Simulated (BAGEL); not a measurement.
**C4H6 (1,3-butadiene): HF/6-31G(d) (density fitting with qzvpp-jkfit, spherical functions)**

Aim: the vertical singlet–triplet gap of C4H6 (1,3-butadiene) at HF/6-31G* (density fitting with qzvpp-jkfit, spherical functions), from 2 runs. 

The results are computed with BAGEL 1.2.2.

2 further runs of the same task are left out: 2 set aside as unsound or not needed.

**What is known from experiment.**

Free 1,3-butadiene, $\mathrm{C_4H_6}$: reference values for the gas

Q: How long is the central C–C bond?
A: A compiled value for the s-trans conformer is $1.467$ Å [4]. Another compilation gives $1.47$ Å for this $sp^2$–$sp^2$ single bond [3], the same within rounding.

Q: What is the enthalpy of formation?
A: For the ideal gas at $298$ K, one reference work gives $108.8$ kJ/mol [1]. Another gives $112$ kJ/mol for the gas [2], an older figure that lies slightly above newer compilations. A calculation that goes through atomisation must first lower the static atomisation energy by the molecule's zero-point energy, roughly $2.3$ eV.

Q: How much heat does combustion release?
A: The compiled reaction enthalpy is $-2541.5$ kJ/mol for the gas burning to carbon dioxide and liquid water [7]. If the water is instead computed as vapour, the result is less negative by roughly $44$ kJ per mole of water, with three moles formed.

Q: What energy removes the first electron?
A: Compiled adiabatic ionisation energies from photoelectron spectroscopy are $9.06$, $9.07$ and $9.08$ eV, the first of them assigned to the $1b_g$ $\pi$ orbital [5]. They correspond to a cation relaxed to its own geometry, not to a vertical transition.

Q: Does the molecule bind an extra electron?
A: No. The compiled electron affinity is $-0.65$ eV, and the anion is unbound [6]. A bound-state calculation with very diffuse functions may therefore drift towards the neutral molecule plus a free electron.

Sources

[1] a printed reference work, on hydrocarbon photochemistry in outer planet atmospheres
[2] a printed reference work, on standard thermodynamic data of inorganic and organic substances
[3] a printed reference work, on stability and bond lengths of conjugated dienes
[4] a printed reference work, on semiempirical molecular orbital calculations of molecular geometries
[5] a printed reference work, on photoelectron ionization energies of small organic molecules
[6] a printed reference work, on ionization energies and electron affinities of organic molecules
[7] a printed reference work, on combustion and vaporisation enthalpies of simple compounds

This is context; the session makes no direct comparison.

**1. The structure to begin with**

C4H6 has 10 atoms, charge 0, and is taken as a singlet. As SMILES, `C=CC=C`. The shape is that of a PBE0-D4/def2-TZVP optimisation. This is one conformer, not always the lowest.

Bond lengths: C1–C2 1.332 Å, C2–C3 1.449 Å, C3–C4 1.332 Å, C1–H5 1.085 Å, C1–H6 1.083 Å, C2–H7 1.088 Å, C3–H8 1.088 Å, C4–H9 1.085 Å, C4–H10 1.083 Å. Some angles: C1–C2–C3 124.1°, C2–C3–C4 124.1°, C1–C2–H7 119.5°, C3–C2–H7 116.4°, C2–C1–H5 121.2°, C2–C1–H6 121.7°, C2–C3–H8 116.4°, C4–C3–H8 119.5°, C3–C4–H9 121.2°, C3–C4–H10 121.7°.

**2. A single-point energy at HF/6-31G(d) (density fitting with qzvpp-jkfit, spherical functions)**

Contents of job.json:

```json
{ "bagel" : [

{
  "title" : "molecule",
  "basis" : "6-31gs.json",
  "df_basis" : "qzvpp-jkfit",
  "angstrom" : "true",
  "geometry" : [
    { "atom" : "C", "xyz" : [      -1.238700,       0.817200,      -1.071400 ] },
    { "atom" : "C", "xyz" : [      -0.552400,       0.453400,       0.010700 ] },
    { "atom" : "C", "xyz" : [       0.569100,      -0.463500,      -0.010200 ] },
    { "atom" : "C", "xyz" : [       1.255300,      -0.827500,       1.072000 ] },
    { "atom" : "H", "xyz" : [      -0.984700,       0.433100,      -2.054200 ] },
    { "atom" : "H", "xyz" : [      -2.072000,       1.506400,      -1.011400 ] },
    { "atom" : "H", "xyz" : [      -0.830800,       0.855200,       0.982800 ] },
    { "atom" : "H", "xyz" : [       0.847600,      -0.865200,      -0.982300 ] },
    { "atom" : "H", "xyz" : [       1.001000,      -0.443600,       2.054900 ] },
    { "atom" : "H", "xyz" : [       2.088600,      -1.516600,       1.012000 ] }
  ]
},

{
  "title" : "hf"
},

{
  "title" : "print",
  "file" : "orbitals.molden",
  "orbitals" : "true"
}

]}
```

The basis set 6-31G* is read from a file made from the Basis Set Exchange's data (not shown).

Started as:

```
BAGEL_NUM_THREADS=1 BAGEL job.json > job.out
```

What it wrote:

```text
* using 1 threads per process

  ===============================================================
  ===============================================================

  *** Geometry ***

  { "atom" : "C", "xyz" : [     -2.340804,      1.544284,     -2.024653 ] },
  { "atom" : "C", "xyz" : [     -1.043885,      0.856802,      0.020220 ] },
  { "atom" : "C", "xyz" : [      1.075443,     -0.875888,     -0.019275 ] },
  { "atom" : "C", "xyz" : [      2.372173,     -1.563748,      2.025786 ] },
  { "atom" : "H", "xyz" : [     -1.860813,      0.818440,     -3.881875 ] },
  { "atom" : "H", "xyz" : [     -3.915513,      2.846683,     -1.911269 ] },
  { "atom" : "H", "xyz" : [     -1.569984,      1.616094,      1.857223 ] },
  { "atom" : "H", "xyz" : [      1.601732,     -1.634991,     -1.856278 ] },
  { "atom" : "H", "xyz" : [      1.891616,     -0.838283,      3.883198 ] },
  { "atom" : "H", "xyz" : [      3.946882,     -2.865959,      1.912403 ] },

  Number of auxiliary basis functions:      408

  Since a DF basis is specified, we compute 2- and 3-index integrals:
    o Being stored without compression. Storage requirement is 0.015 GB

  Number of basis functions:       68
  Number of electrons      :       30

    * METHOD: MOLECULE                             0.13

  *** RHF ***

  === Nuclear Repulsion ===
   104.1410050286

      * DIIS with orbital gradients will be used.

  === RHF iteration (6-31gs.json) ===
      0       -154.81863000          0.01629045           0.03
      1       -154.90920130          0.00473900           0.03
      2       -154.91728555          0.00157818           0.03
      3       -154.91816176          0.00030589           0.03
      4       -154.91819521          0.00007709           0.03
      5       -154.91819812          0.00000893           0.03
      6       -154.91819819          0.00000233           0.03
      7       -154.91819820          0.00000026           0.03
      8       -154.91819820          0.00000006           0.03
      9       -154.91819820          0.00000002           0.03
     10       -154.91819820          0.00000001           0.03
    * SCF iteration converged.

    * Permanent dipole moment:
           (    0.000021,     0.000032,     0.000030) a.u.

    * METHOD: HF                                   0.39

    * METHOD: PRINT                                0.01

  ===============================================================
```

Wall time 0.68 s (1 thread of Arm Neoverse V2, shared host).

**3. The triplet at the same level**

Contents of job.json:

```json
{ "bagel": [

{
  "title": "molecule",
  "basis": "6-31gs.json",
  "df_basis": "qzvpp-jkfit",
  "angstrom": true,
  "geometry": [
    { "atom": "C", "xyz": [   -1.238700,    0.817200,   -1.071400 ] },
    { "atom": "C", "xyz": [   -0.552400,    0.453400,    0.010700 ] },
    { "atom": "C", "xyz": [    0.569100,   -0.463500,   -0.010200 ] },
    { "atom": "C", "xyz": [    1.255300,   -0.827500,    1.072000 ] },
    { "atom": "H", "xyz": [   -0.984700,    0.433100,   -2.054200 ] },
    { "atom": "H", "xyz": [   -2.072000,    1.506400,   -1.011400 ] },
    { "atom": "H", "xyz": [   -0.830800,    0.855200,    0.982800 ] },
    { "atom": "H", "xyz": [    0.847600,   -0.865200,   -0.982300 ] },
    { "atom": "H", "xyz": [    1.001000,   -0.443600,    2.054900 ] },
    { "atom": "H", "xyz": [    2.088600,   -1.516600,    1.012000 ] }
  ]
},
{ "title": "uhf", "nopen": 2 },
{ "title": "print", "file": "orbitals.molden", "orbitals": true }

]}
```

The basis set 6-31G* is read from a file made from the Basis Set Exchange's data (not shown).

Started as:

```
BAGEL_NUM_THREADS=1 BAGEL job.json > job.out
```

What it wrote:

```text
* using 1 threads per process

  ===============================================================
  ===============================================================

  *** Geometry ***

  { "atom" : "C", "xyz" : [     -2.340804,      1.544284,     -2.024653 ] },
  { "atom" : "C", "xyz" : [     -1.043885,      0.856802,      0.020220 ] },
  { "atom" : "C", "xyz" : [      1.075443,     -0.875888,     -0.019275 ] },
  { "atom" : "C", "xyz" : [      2.372173,     -1.563748,      2.025786 ] },
  { "atom" : "H", "xyz" : [     -1.860813,      0.818440,     -3.881875 ] },
  { "atom" : "H", "xyz" : [     -3.915513,      2.846683,     -1.911269 ] },
  { "atom" : "H", "xyz" : [     -1.569984,      1.616094,      1.857223 ] },
  { "atom" : "H", "xyz" : [      1.601732,     -1.634991,     -1.856278 ] },
  { "atom" : "H", "xyz" : [      1.891616,     -0.838283,      3.883198 ] },
  { "atom" : "H", "xyz" : [      3.946882,     -2.865959,      1.912403 ] },

  Number of auxiliary basis functions:      408

  Since a DF basis is specified, we compute 2- and 3-index integrals:
    o Being stored without compression. Storage requirement is 0.015 GB

  Number of basis functions:       68
  Number of electrons      :       30

    * METHOD: MOLECULE                             0.13

  *** Open-shell HF ***

  === Nuclear Repulsion ===
   104.1410050286

      * DIIS with orbital gradients will be used.

  === UHF iteration (6-31gs.json) ===
      0       -154.70004486          0.03105845           0.05
      1       -154.79792609          0.00913414           0.05
      2       -154.80967440          0.00336203           0.05
      3       -154.81196415          0.00128970           0.05
      4       -154.81296726          0.00047073           0.05
      5       -154.81321682          0.00019777           0.05
      6       -154.81326035          0.00001828           0.05
      7       -154.81326364          0.00000851           0.05
      8       -154.81326510          0.00000411           0.05
      9       -154.81326543          0.00000374           0.05
     10       -154.81326551          0.00000372           0.05
     11       -154.81326542          0.00000303           0.05
     12       -154.81326546          0.00000143           0.05
     13       -154.81326546          0.00000067           0.05
     14       -154.81326547          0.00000016           0.05
     15       -154.81326547          0.00000007           0.05
     16       -154.81326547          0.00000003           0.05
     17       -154.81326547          0.00000001           0.05
    * SCF iteration converged.

    * S^2 (UHF) is 2.0189

    * Permanent dipole moment:
           (    0.000072,    -0.000003,     0.000048) a.u.

    * METHOD: UHF                                  1.02

    * METHOD: PRINT                                0.01

  ===============================================================
```

Run time: 1.3 s. Hardware: 1 thread of Arm Neoverse V2, shared host.

**4. Results**

Level: HF/6-31G* (density fitting with qzvpp-jkfit, spherical functions).

| quantity | value |
| --- | --- |
| singlet: total energy | -154.91820 Eh |
| singlet: dipole moment | 0.00 D |
| singlet: HOMO energy | -8.65 eV |
| singlet: LUMO energy | 3.52 eV |
| singlet: HOMO–LUMO gap | 12.17 eV |
| triplet: total energy | -154.81327 Eh |
| triplet: dipole moment | 0.00 D |
| triplet: ⟨S²⟩ | 2.019 |
| vertical energy of the triplet above the singlet | 2.855 eV |

At this shape the triplet lies 2.86 eV (276 kJ/mol) above the singlet.
